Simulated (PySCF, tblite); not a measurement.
# AsH₃: changes of charge, electronic excitations

What do calculations give for the changes of charge, electronic excitations of AsH₃ (`[AsH3]`)?

Computed with tblite 0.8.0 and PySCF 2.14.0 and routines of our own; the level stands in each step. Atoms count from 0.

**The experiment to reproduce.**

The values below, all compiled in reference works, refer to gaseous AsH₃ unless AsD₃ is named. The equilibrium As–H distance from microwave and infrared spectroscopy is 1.511 Å, with an equilibrium H–As–H angle of 92.1° [7]; this geometry is the direct counterpart of an optimised structure. Other compiled distances are 152 pm [6] and 1.5192 ± 0.002 Å, the latter being the lower end of a reported range [5]. Other values for the angle are 91.8° [8] and 91.6° [9]. A rotational constant of 3.723 cm⁻¹ is also listed [15], but it is an old value and lies below the usual B₀, near 3.75 cm⁻¹. The dipole moment is given as 0.22 D [13], which agrees with the usual value, and as 0.20 D [14], which is slightly low. The ⁷⁵As quadrupole coupling constant e²Qq is −160.1 ± 0.4 MHz in AsH₃ and −165.9 ± 0.4 MHz in AsD₃ [13]. Both are old values, and later work on AsH₃ gives a magnitude larger by roughly 2 to 3 MHz, well outside the quoted uncertainty.

The fundamentals of AsH₃ are listed as ν₁ = 2116, ν₂ = 905, ν₃ = 2123 and ν₄ = 1003 cm⁻¹ [13]. A second set, from infrared and Raman spectra of the gas, has ν₁ = 2122, ν₂ = 906 and ν₄ = 1005 cm⁻¹ [12]. For ν₁ the lower value is the closer to modern work, while both values of ν₄ are a few cm⁻¹ too high. For AsD₃ the fundamentals are ν₁ = 1523, ν₂ = 660, ν₃ = 1529 and ν₄ = 714 cm⁻¹ [13]. Anharmonicity matters most for the stretches: harmonic frequencies should lie above the observed ones by roughly 90 cm⁻¹ in AsH₃ and by about half as much in AsD₃. Ultraviolet photoelectron spectroscopy gives two sets of energies for ionisation from the 2a₁ orbital, which leaves the ion in its ²A₁ state. The adiabatic values are 9.89 ± 0.01 and 10.06 ± 0.03 eV, and the vertical ones 10.51 ± 0.01 and 10.58 ± 0.02 eV [11]. The adiabatic pair thus differs by 0.17 eV, far more than the stated uncertainties. For the ²E ion state the adiabatic and vertical energies are 11.9 ± 0.1 and 12.9 ± 0.1 eV [11]. The ultraviolet absorption of the neutral molecule has a maximum at 183 nm [10]. The enthalpy of formation from the elements at 298 K is 15.88 kcal/mol [1], also given as 15.9 kcal/mol [2]; at 0 K it is 17.70 kcal/mol [3]. The standard molar entropy at 298.15 K is 222.78 J/(mol K) [4]. The dissociation energy of the H₂As–H bond is listed as 319.2 kJ/mol [10], which is best read as a bond enthalpy near room temperature. A static well depth would be higher by roughly 20 kJ/mol, mainly because zero-point energy is lost when the bond breaks.

Sources

[1] a printed reference work, on standard thermochemical properties of inorganic compounds
[2] a printed reference work, on standard thermodynamic properties of elements and inorganic compounds
[3] a printed reference work, on standard thermochemical data for arsenic and barium compounds
[4] a printed reference work, on thermodynamic functions of common elements and compounds
[5] a printed reference work, on bonding and structure of organoarsenic and organoantimony compounds
[6] a printed reference work, on bonding and hybridisation in main-group hydrides
[7] a printed reference work, on gas-phase structures of small inorganic molecules
[8] a printed reference work, on bond lengths and angles of gas-phase molecules
[9] a printed reference work, on XH stretching frequencies of simple hydrides
[10] a printed reference work, on structure and properties of AH3 type molecules
[11] a printed reference work, on ultraviolet photoelectron ionization energies of small molecules
[12] a printed reference work, on spectroscopy and analysis of organoarsenic and related compounds
[13] a printed reference work, on properties of arsenic, antimony and bismuth trihydrides
[14] a printed reference work, on dipole moments and liquid properties of inorganic substances
[15] a printed reference work, on rotational constants and geometries of four-atomic molecules

Compared below:

From a printed reference work, data compilation, for the gas of AsH3: ionisation energy 10.51 ± 0.01 eV (vertical).

How close the calculation comes is told below.

## 1. The starting structure

4 atoms, charge 0, multiplicity 1; geometry from: start built from the parent or by distance geometry.

## 2. Relaxing the molecule with GFN2-xTB

What the job is given:

```
{"job": {"kind": "relax", "xc": "GFN2-xTB", "basis": "xTB"}, "charge": 0, "multiplicity": 1}
As     0.025000    -0.024800     0.382000
H     -0.906300    -1.161600    -0.154500
H     -0.567200     1.329000    -0.121000
H      1.469000    -0.133100    -0.152200
```

The run is started by

```bash
OMP_NUM_THREADS=1 python redox_run.py task.json out
```

One launch serves the whole session: the jobs run in the order shown.

Standard output:

```text
step      E/eV     max force
  0    -104.67084    2.653
  1    -104.83991    2.152
  2    -105.35403    1.204
  3    -105.42487    1.114
  4    -105.56657    0.778
  5    -105.58240    0.148
  6    -105.58385    0.076
  7    -105.58404    0.051
  8    -105.58428    0.045
  9    -105.58438    0.053
 10    -105.58455    0.044
 11    -105.58461    0.019
 12    -105.58462    0.003
```

Step by step:

```tsv
step	energy from step 0 (eV)	largest force (eV/Å)
0	0.0000	2.6528
1	-0.1691	2.1518
2	-0.6832	1.2043
3	-0.7540	1.1138
4	-0.8957	0.7782
5	-0.9116	0.1480
6	-0.9130	0.0764
7	-0.9132	0.0510
8	-0.9134	0.0447
9	-0.9135	0.0527
10	-0.9137	0.0435
11	-0.9138	0.0192
12	-0.9138	0.0030
```

Distances of close pairs at the start and the end, largest changes first:

```tsv
bond	before (Å)	after (Å)	change (Å)
As0–H1	1.564	1.496	-0.069
As0–H2	1.561	1.496	-0.065
As0–H3	1.543	1.496	-0.048
```

The final coordinates are the input of the step that follows.

## 3. Vibrational analysis with GFN2-xTB

What the job is given:

```
{"job": {"kind": "ir", "xc": "GFN2-xTB", "basis": "xTB"}, "charge": 0, "multiplicity": 1}
As     0.010748    -0.010955     0.644578
H     -0.721271    -0.966331    -0.243758
H     -0.477284     1.120899    -0.203284
H      1.208274    -0.134067    -0.243244
```

Standard output:

```text
mode    cm-1     km/mol
  1    1002.2    245.56
  2    1031.2     96.62
  3    1031.3     96.65
  4    1966.1    868.85
  5    1966.9    868.98
  6    1977.5    337.55
ZPE 53.683  H(298)-E 63.872  G(298)-E -2.404 kJ/mol  S 222.29 J/(mol K)
```

The strongest bands and the atoms that carry them (share of the mass-weighted mode):

```tsv
cm⁻¹	km/mol	atoms
1002	245.6	H2 33 %, H3 32 %, H1 32 %
1031	96.6	H2 49 %, H1 26 %, H3 25 %
1031	96.7	H3 42 %, H1 41 %, H2 17 %
1966	868.9	H2 67 %, H1 27 %
1967	869.0	H3 56 %, H1 38 %
1978	337.6	H3 38 %, H1 33 %, H2 28 %
```

## 4. Optimising the geometry at PBE0-D3(BJ)/def2-SVP

What the job is given:

```
{"job": {"xc": "PBE0", "basis": "def2-SVP", "d3": "d3bj", "grid": 1, "kind": "geom"}, "charge": 0, "multiplicity": 1}
As     0.010748    -0.010955     0.644578
H     -0.721271    -0.966331    -0.243758
H     -0.477284     1.120899    -0.203284
H      1.208274    -0.134067    -0.243244
```

Standard output:

```text
step   0  E = -2237.10714749  max force = 0.011691
step   1  E = -2237.10851442  max force = 0.007150
step   2  E = -2237.10864384  max force = 0.000734
step   3  E = -2237.10864532  max force = 0.000015
optimisation converged
```

Run time: 2.3 s. Hardware: 1 thread of Intel Xeon Platinum 8488C, shared host.

Relaxation path:

```tsv
step	energy from step 0 (eV)	largest force component (eV/Å)
0	0.0000	0.6012
1	-0.0372	0.3677
2	-0.0407	0.0377
3	-0.0408	0.0008
```

Close pairs (by a distance rule), those that changed most:

```tsv
bond	before (Å)	after (Å)	change (Å)
As0–H3	1.496	1.525	+0.029
As0–H1	1.496	1.525	+0.029
As0–H2	1.496	1.525	+0.029
```

The next job starts from the end point, and lists it.

```tsv
at the end point	value
point group (found at 0.08 Å tolerance)	C3v
rotational constants (GHz, main isotopes)	111.8, 111.8, 104.1
dipole moment (D)	0.50
```

## 5. Harmonic vibrations (AsH₃): PBE0-D3(BJ)/def2-SVP

What the job is given:

```
{"job": {"xc": "PBE0", "basis": "def2-SVP", "d3": "d3bj", "grid": 2, "kind": "hessian"}, "charge": 0, "multiplicity": 1}
As     0.010172    -0.009964     0.625351
H     -0.755597    -1.007525    -0.237281
H     -0.495331     1.170725    -0.196973
H      1.261454    -0.143613    -0.236158
```

Standard output:

```text
coarse grid: 14752 points
cycle   1  E = -2237.1053589843  dE = -9.098e-01  |g| = 1.423e-01  |ddm| = 1.614e+00
cycle   2  E = -2237.1075734930  dE = -2.215e-03  |g| = 8.629e-02  |ddm| = 2.649e-01
cycle   3  E = -2237.1086410921  dE = -1.068e-03  |g| = 3.176e-03  |ddm| = 7.203e-02
cycle   4  E = -2237.1086447615  dE = -3.669e-06  |g| = 1.293e-03  |ddm| = 6.570e-03
final grid: 29192 points
cycle   5  E = -2237.1086519394  dE = -3.758e-07  |g| = 8.890e-04  |ddm| = 2.791e-03
cycle   6  E = -2237.1086520441  dE = -1.047e-07  |g| = 7.096e-04  |ddm| = 1.511e-03
cycle   7  E = -2237.1086521186  dE = -7.451e-08  |g| = 5.906e-05  |ddm| = 5.264e-04
cycle   8  E = -2237.1086521194  dE = -8.217e-10  |g| = 7.595e-06  |ddm| = 6.003e-05
cycle   9  E = -2237.1086521194  dE = -1.546e-11  |g| = 9.597e-07  |ddm| = 1.486e-05
converged SCF energy = -2237.1086521194

mode    cm-1
  1     934.0
  2    1021.9
  3    1021.9
  4    2217.4
  5    2235.4
  6    2235.6
ZPE 57.817  H(298)-E 68.037  G(298)-E 1.575 kJ/mol  S 222.91 J/(mol K)
```

It took 7.8 s on 1 thread of Intel Xeon Platinum 8488C, shared host; peak memory 0.57 GiB.

Zero-point energy 57.82 kJ/mol (xTB gave 53.68).

## 6. Single point (AsH₃): wB97X-D3(BJ)/ma-def2-TZVP

Geometry: PBE0-D3(BJ)/def2-SVP.

What the job is given:

```
{"job": {"kind": "sp", "xc": "wB97X", "basis": "ma-def2-TZVP", "d3": "d3bj", "grid": 2}, "charge": 0, "multiplicity": 1}
As     0.010172    -0.009964     0.625351
H     -0.755597    -1.007525    -0.237281
H     -0.495331     1.170725    -0.196973
H      1.261454    -0.143613    -0.236158
```

Standard output:

```text
coarse grid: 14752 points
cycle   1  E = -2237.5958937417  dE = -9.685e-01  |g| = 3.550e-01  |ddm| = 1.338e+00
cycle   2  E = -2237.6029555059  dE = -7.062e-03  |g| = 2.863e-01  |ddm| = 2.448e-01
cycle   3  E = -2237.6081231490  dE = -5.168e-03  |g| = 1.844e-02  |ddm| = 1.148e-01
cycle   4  E = -2237.6082614985  dE = -1.383e-04  |g| = 5.564e-03  |ddm| = 2.475e-02
cycle   5  E = -2237.6082804551  dE = -1.896e-05  |g| = 1.007e-03  |ddm| = 9.794e-03
cycle   6  E = -2237.6082814231  dE = -9.680e-07  |g| = 1.728e-04  |ddm| = 3.407e-03
final grid: 29192 points
cycle   7  E = -2237.6082949855  dE = -2.323e-08  |g| = 1.082e-04  |ddm| = 5.056e-04
cycle   8  E = -2237.6082949890  dE = -3.538e-09  |g| = 9.000e-05  |ddm| = 2.209e-04
converged SCF energy = -2237.6082949890
```

Run time: 0.74 s. Hardware: 1 thread of Intel Xeon Platinum 8488C, shared host.

## 7. Single point (AsH₃+ (doublet)): wB97X-D3(BJ)/ma-def2-TZVP

Geometry: PBE0-D3(BJ)/def2-SVP, that of another charge or spin state.

What the job is given:

```
{"job": {"kind": "sp", "xc": "wB97X", "basis": "ma-def2-TZVP", "d3": "d3bj", "grid": 2}, "charge": 1, "multiplicity": 2}
As     0.010172    -0.009964     0.625351
H     -0.755597    -1.007525    -0.237281
H     -0.495331     1.170725    -0.196973
H      1.261454    -0.143613    -0.236158
```

Standard output:

```text
final grid: 29192 points
cycle   1  E = -2237.2162818018  dE = -2.606e-02  |g| = 1.440e-01  |ddm| = 3.716e-01
cycle   2  E = -2237.2185822209  dE = -2.300e-03  |g| = 1.389e-01  |ddm| = 1.481e-01
cycle   3  E = -2237.2213898276  dE = -2.808e-03  |g| = 6.565e-03  |ddm| = 5.235e-02
cycle   4  E = -2237.2214264285  dE = -3.660e-05  |g| = 1.861e-03  |ddm| = 9.342e-03
cycle   5  E = -2237.2214314627  dE = -5.034e-06  |g| = 4.193e-04  |ddm| = 4.304e-03
cycle   6  E = -2237.2214317144  dE = -2.517e-07  |g| = 1.143e-04  |ddm| = 7.535e-04
cycle   7  E = -2237.2214317376  dE = -2.317e-08  |g| = 1.607e-05  |ddm| = 2.800e-04
cycle   8  E = -2237.2214317381  dE = -4.593e-10  |g| = 2.743e-06  |ddm| = 3.228e-05
converged SCF energy = -2237.2214317381
```

It took 1.2 s on 1 thread of Intel Xeon Platinum 8488C, shared host.

## 8. Optimising the geometry with GFN2-xTB

This step treats AsH₃+ (doublet), labelled `[AsH3+]` (the label fixes atoms and charge, not where charge and spin sit).

What the job is given:

```
{"job": {"kind": "relax", "xc": "GFN2-xTB", "basis": "xTB"}, "charge": 1, "multiplicity": 2}
As     0.026400    -0.016100     0.620100
H     -0.766300    -0.998900    -0.260300
H     -0.477900     1.163100    -0.193800
H      1.259000    -0.129000    -0.256800
```

Standard output:

```text
step      E/eV     max force
  0     -90.54320    2.249
  1     -90.63729    1.736
  2     -90.84478    1.042
  3     -90.88774    0.852
  4     -90.94464    0.274
  5     -90.94773    0.149
  6     -90.94885    0.026
  7     -90.94887    0.020
  8     -90.94890    0.016
  9     -90.94891    0.020
 10     -90.94895    0.023
 11     -90.94896    0.014
 12     -90.94897    0.003
```

Relaxation path:

```tsv
step	energy from step 0 (eV)	largest force (eV/Å)
0	0.0000	2.2493
1	-0.0941	1.7360
2	-0.3016	1.0425
3	-0.3445	0.8525
4	-0.4014	0.2742
5	-0.4045	0.1485
6	-0.4056	0.0264
7	-0.4057	0.0198
8	-0.4057	0.0159
9	-0.4057	0.0200
10	-0.4057	0.0233
11	-0.4058	0.0142
12	-0.4058	0.0030
```

Distances of close pairs at the start and the end, largest changes first:

```tsv
bond	before (Å)	after (Å)	change (Å)
As0–H1	1.539	1.497	-0.043
As0–H2	1.519	1.497	-0.022
As0–H3	1.517	1.497	-0.020
```

The next job starts from the end point, and lists it.

## 9. Infrared spectrum with GFN2-xTB

What the job is given:

```
{"job": {"kind": "ir", "xc": "GFN2-xTB", "basis": "xTB"}, "charge": 1, "multiplicity": 2}
As     0.016228    -0.007981     0.388014
H     -0.829969    -1.103054    -0.181907
H     -0.535787     1.290551    -0.111794
H      1.390695    -0.160347    -0.185081
```

Standard output:

```text
mode    cm-1     km/mol
  1     750.3      0.25
  2     807.4     42.17
  3     807.6     42.23
  4    1922.5      0.25
  5    1940.4     91.85
  6    1941.5     91.79
ZPE 48.866  H(298)-E 59.435  G(298)-E -9.009 kJ/mol  S 229.56 J/(mol K)
```

The strongest bands and the atoms that carry them (share of the mass-weighted mode):

```tsv
cm⁻¹	km/mol	atoms
750	0.2	H1 32 %, H2 32 %, H3 32 %
807	42.2	H2 49 %, H1 41 %
808	42.2	H3 58 %, H1 25 %, H2 17 %
1922	0.2	H3 35 %, H2 35 %, H1 30 %
1940	91.8	H3 51 %, H2 47 %
1942	91.8	H1 69 %, H2 17 %, H3 12 %
```

## 10. Relaxing the molecule at PBE0-D3(BJ)/def2-SVP

This step treats AsH₃+ (doublet), labelled `[AsH3+]` (the label fixes atoms and charge, not where charge and spin sit).

What the job is given:

```
{"job": {"xc": "PBE0", "basis": "def2-SVP", "d3": "d3bj", "grid": 1, "kind": "geom"}, "charge": 1, "multiplicity": 2}
As     0.016228    -0.007981     0.388014
H     -0.829969    -1.103054    -0.181907
H     -0.535787     1.290551    -0.111794
H      1.390695    -0.160347    -0.185081
```

Standard output:

```text
step   0  E = -2236.75290149  max force = 0.012371
step   1  E = -2236.75478029  max force = 0.002556
step   2  E = -2236.75500344  max force = 0.000397
step   3  E = -2236.75500691  max force = 0.000069
optimisation converged
```

Run time: 3 s. Hardware: 1 thread of Intel Xeon Platinum 8488C, shared host.

The steps of the relaxation:

```tsv
step	energy from step 0 (eV)	largest force component (eV/Å)
0	0.0000	0.6361
1	-0.0511	0.1314
2	-0.0572	0.0204
3	-0.0573	0.0035
```

Close pairs (by a distance rule), those that changed most:

```tsv
bond	before (Å)	after (Å)	change (Å)
As0–H1	1.497	1.500	+0.004
As0–H3	1.497	1.500	+0.003
As0–H2	1.497	1.500	+0.003
```

The final coordinates are the input of the step that follows.

```tsv
at the end point	value
point group (found at 0.08 Å tolerance)	C3v
rotational constants (GHz, main isotopes)	138.6, 138.5, 80.577
⟨S²⟩	0.752
```

## 11. Harmonic vibrations (AsH3+ (doublet), [AsH3+]): PBE0-D3(BJ)/def2-SVP

What the job is given:

```
{"job": {"xc": "PBE0", "basis": "def2-SVP", "d3": "d3bj", "grid": 2, "kind": "hessian"}, "charge": 1, "multiplicity": 2}
As     0.014998    -0.002332     0.292267
H     -0.860597    -1.141040    -0.140535
H     -0.551161     1.333820    -0.087871
H      1.437614    -0.170671    -0.153174
```

Standard output:

```text
coarse grid: 14752 points
cycle   1  E = -2236.7358162539  dE = -5.169e-01  |g| = 1.984e-01  |ddm| = 1.249e+00
cycle   2  E = -2236.7468586656  dE = -1.104e-02  |g| = 1.889e-01  |ddm| = 4.486e-01
cycle   3  E = -2236.7549170678  dE = -8.058e-03  |g| = 1.091e-02  |ddm| = 1.413e-01
cycle   4  E = -2236.7549947102  dE = -7.764e-05  |g| = 3.484e-03  |ddm| = 2.056e-02
cycle   5  E = -2236.7550057932  dE = -1.108e-05  |g| = 7.575e-04  |ddm| = 7.277e-03
cycle   6  E = -2236.7550067914  dE = -9.982e-07  |g| = 2.183e-04  |ddm| = 1.992e-03
final grid: 29192 points
cycle   7  E = -2236.7550065333  dE = -9.634e-08  |g| = 9.758e-05  |ddm| = 5.053e-04
cycle   8  E = -2236.7550065528  dE = -1.947e-08  |g| = 4.536e-05  |ddm| = 2.379e-04
cycle   9  E = -2236.7550065575  dE = -4.719e-09  |g| = 2.852e-05  |ddm| = 1.691e-04
cycle  10  E = -2236.7550065579  dE = -3.697e-10  |g| = 3.734e-06  |ddm| = 3.696e-05
cycle  11  E = -2236.7550065579  dE = -6.821e-12  |g| = 4.325e-07  |ddm| = 6.286e-06
converged SCF energy = -2236.7550065579

mode    cm-1
  1     687.7
  2     926.7
  3     926.8
  4    2305.7
  5    2372.1
  6    2372.5
ZPE 57.370  H(298)-E 67.852  G(298)-E -0.462 kJ/mol  S 229.13 J/(mol K)
```

Run time: 14 s. Hardware: 1 thread of Intel Xeon Platinum 8488C, shared host; peak memory 0.55 GiB.

Zero-point energy 57.37 kJ/mol (xTB gave 48.87).

## 12. Single point (AsH3): wB97X-D3(BJ)/ma-def2-TZVP

Geometry: PBE0-D3(BJ)/def2-SVP, that of another charge or spin state.

What the job is given:

```
{"job": {"kind": "sp", "xc": "wB97X", "basis": "ma-def2-TZVP", "d3": "d3bj", "grid": 2}, "charge": 0, "multiplicity": 1}
As     0.014998    -0.002332     0.292267
H     -0.860597    -1.141040    -0.140535
H     -0.551161     1.333820    -0.087871
H      1.437614    -0.170671    -0.153174
```

Standard output:

```text
coarse grid: 14752 points
cycle   1  E = -2237.5632845003  dE = -9.083e-01  |g| = 3.660e-01  |ddm| = 1.405e+00
cycle   2  E = -2237.5736401745  dE = -1.036e-02  |g| = 2.815e-01  |ddm| = 2.634e-01
cycle   3  E = -2237.5786449097  dE = -5.005e-03  |g| = 2.295e-02  |ddm| = 1.138e-01
cycle   4  E = -2237.5787878741  dE = -1.430e-04  |g| = 5.698e-03  |ddm| = 2.154e-02
cycle   5  E = -2237.5788042471  dE = -1.637e-05  |g| = 8.752e-04  |ddm| = 8.996e-03
cycle   6  E = -2237.5788048798  dE = -6.327e-07  |g| = 1.430e-04  |ddm| = 2.596e-03
final grid: 29192 points
cycle   7  E = -2237.5788168705  dE = -2.198e-08  |g| = 5.246e-05  |ddm| = 5.831e-04
cycle   8  E = -2237.5788168737  dE = -3.139e-09  |g| = 2.183e-05  |ddm| = 2.280e-04
converged SCF energy = -2237.5788168737
```

Wall time 0.71 s (1 thread of Intel Xeon Platinum 8488C, shared host).

## 13. Single point (AsH₃+ (doublet), [AsH3+]): wB97X-D3(BJ)/ma-def2-TZVP

Geometry: PBE0-D3(BJ)/def2-SVP.

What the job is given:

```
{"job": {"kind": "sp", "xc": "wB97X", "basis": "ma-def2-TZVP", "d3": "d3bj", "grid": 2}, "charge": 1, "multiplicity": 2}
As     0.014998    -0.002332     0.292267
H     -0.860597    -1.141040    -0.140535
H     -0.551161     1.333820    -0.087871
H      1.437614    -0.170671    -0.153174
```

Standard output:

```text
final grid: 29192 points
cycle   1  E = -2237.2456275827  dE = -2.725e-02  |g| = 1.403e-01  |ddm| = 3.617e-01
cycle   2  E = -2237.2476543096  dE = -2.027e-03  |g| = 1.340e-01  |ddm| = 1.352e-01
cycle   3  E = -2237.2500813046  dE = -2.427e-03  |g| = 5.796e-03  |ddm| = 4.831e-02
cycle   4  E = -2237.2501137733  dE = -3.247e-05  |g| = 1.788e-03  |ddm| = 9.057e-03
cycle   5  E = -2237.2501187911  dE = -5.018e-06  |g| = 3.530e-04  |ddm| = 4.486e-03
cycle   6  E = -2237.2501190250  dE = -2.339e-07  |g| = 1.257e-04  |ddm| = 7.694e-04
cycle   7  E = -2237.2501190562  dE = -3.120e-08  |g| = 3.090e-05  |ddm| = 3.138e-04
cycle   8  E = -2237.2501190583  dE = -2.079e-09  |g| = 5.640e-06  |ddm| = 8.093e-05
converged SCF energy = -2237.2501190583
```

Wall time 1.2 s (1 thread of Intel Xeon Platinum 8488C, shared host).

## 14. Single point (AsH₃): wB97X-D3(BJ)/ma-def2-TZVP in N,N-dimethylformamide

Geometry: PBE0-D3(BJ)/def2-SVP.

What the job is given:

```
{"job": {"kind": "sp", "xc": "wB97X", "basis": "ma-def2-TZVP", "d3": "d3bj", "grid": 2, "solvent": "N,N-dimethylformamide"}, "charge": 0, "multiplicity": 1}
As     0.010172    -0.009964     0.625351
H     -0.755597    -1.007525    -0.237281
H     -0.495331     1.170725    -0.196973
H      1.261454    -0.143613    -0.236158
```

Standard output:

```text
final grid: 29192 points
cycle   1  E = -2237.6093396335  dE = -9.075e-05  |g| = 3.727e-03  |ddm| = 3.399e-02
cycle   2  E = -2237.6093520382  dE = -1.240e-05  |g| = 1.604e-03  |ddm| = 1.347e-02
cycle   3  E = -2237.6093545908  dE = -2.553e-06  |g| = 1.083e-03  |ddm| = 6.529e-03
cycle   4  E = -2237.6093549570  dE = -3.662e-07  |g| = 1.994e-04  |ddm| = 2.166e-03
cycle   5  E = -2237.6093550006  dE = -4.363e-08  |g| = 4.461e-05  |ddm| = 9.299e-04
cycle   6  E = -2237.6093550033  dE = -2.702e-09  |g| = 6.261e-06  |ddm| = 2.677e-04
converged SCF energy = -2237.6093550033
```

Run time: 0.69 s. Hardware: 1 thread of Intel Xeon Platinum 8488C, shared host.

## 15. Single point (AsH₃+ (doublet), [AsH3+]): wB97X-D3(BJ)/ma-def2-TZVP in N,N-dimethylformamide

Geometry: PBE0-D3(BJ)/def2-SVP.

What the job is given:

```
{"job": {"kind": "sp", "xc": "wB97X", "basis": "ma-def2-TZVP", "d3": "d3bj", "grid": 2, "solvent": "N,N-dimethylformamide"}, "charge": 1, "multiplicity": 2}
As     0.014998    -0.002332     0.292267
H     -0.860597    -1.141040    -0.140535
H     -0.551161     1.333820    -0.087871
H      1.437614    -0.170671    -0.153174
```

Standard output:

```text
final grid: 29192 points
cycle   1  E = -2237.3642609825  dE = -1.934e-04  |g| = 3.369e-03  |ddm| = 3.205e-02
cycle   2  E = -2237.3642738812  dE = -1.290e-05  |g| = 1.600e-03  |ddm| = 9.245e-03
cycle   3  E = -2237.3642751186  dE = -1.237e-06  |g| = 8.948e-04  |ddm| = 2.162e-03
cycle   4  E = -2237.3642754658  dE = -3.471e-07  |g| = 1.100e-04  |ddm| = 1.378e-03
cycle   5  E = -2237.3642754889  dE = -2.311e-08  |g| = 3.495e-05  |ddm| = 3.472e-04
cycle   6  E = -2237.3642754916  dE = -2.762e-09  |g| = 7.325e-06  |ddm| = 1.349e-04
converged SCF energy = -2237.3642754916
```

Run time: 1.1 s. Hardware: 1 thread of Intel Xeon Platinum 8488C, shared host.

(Part 1 of 2 ends here.)
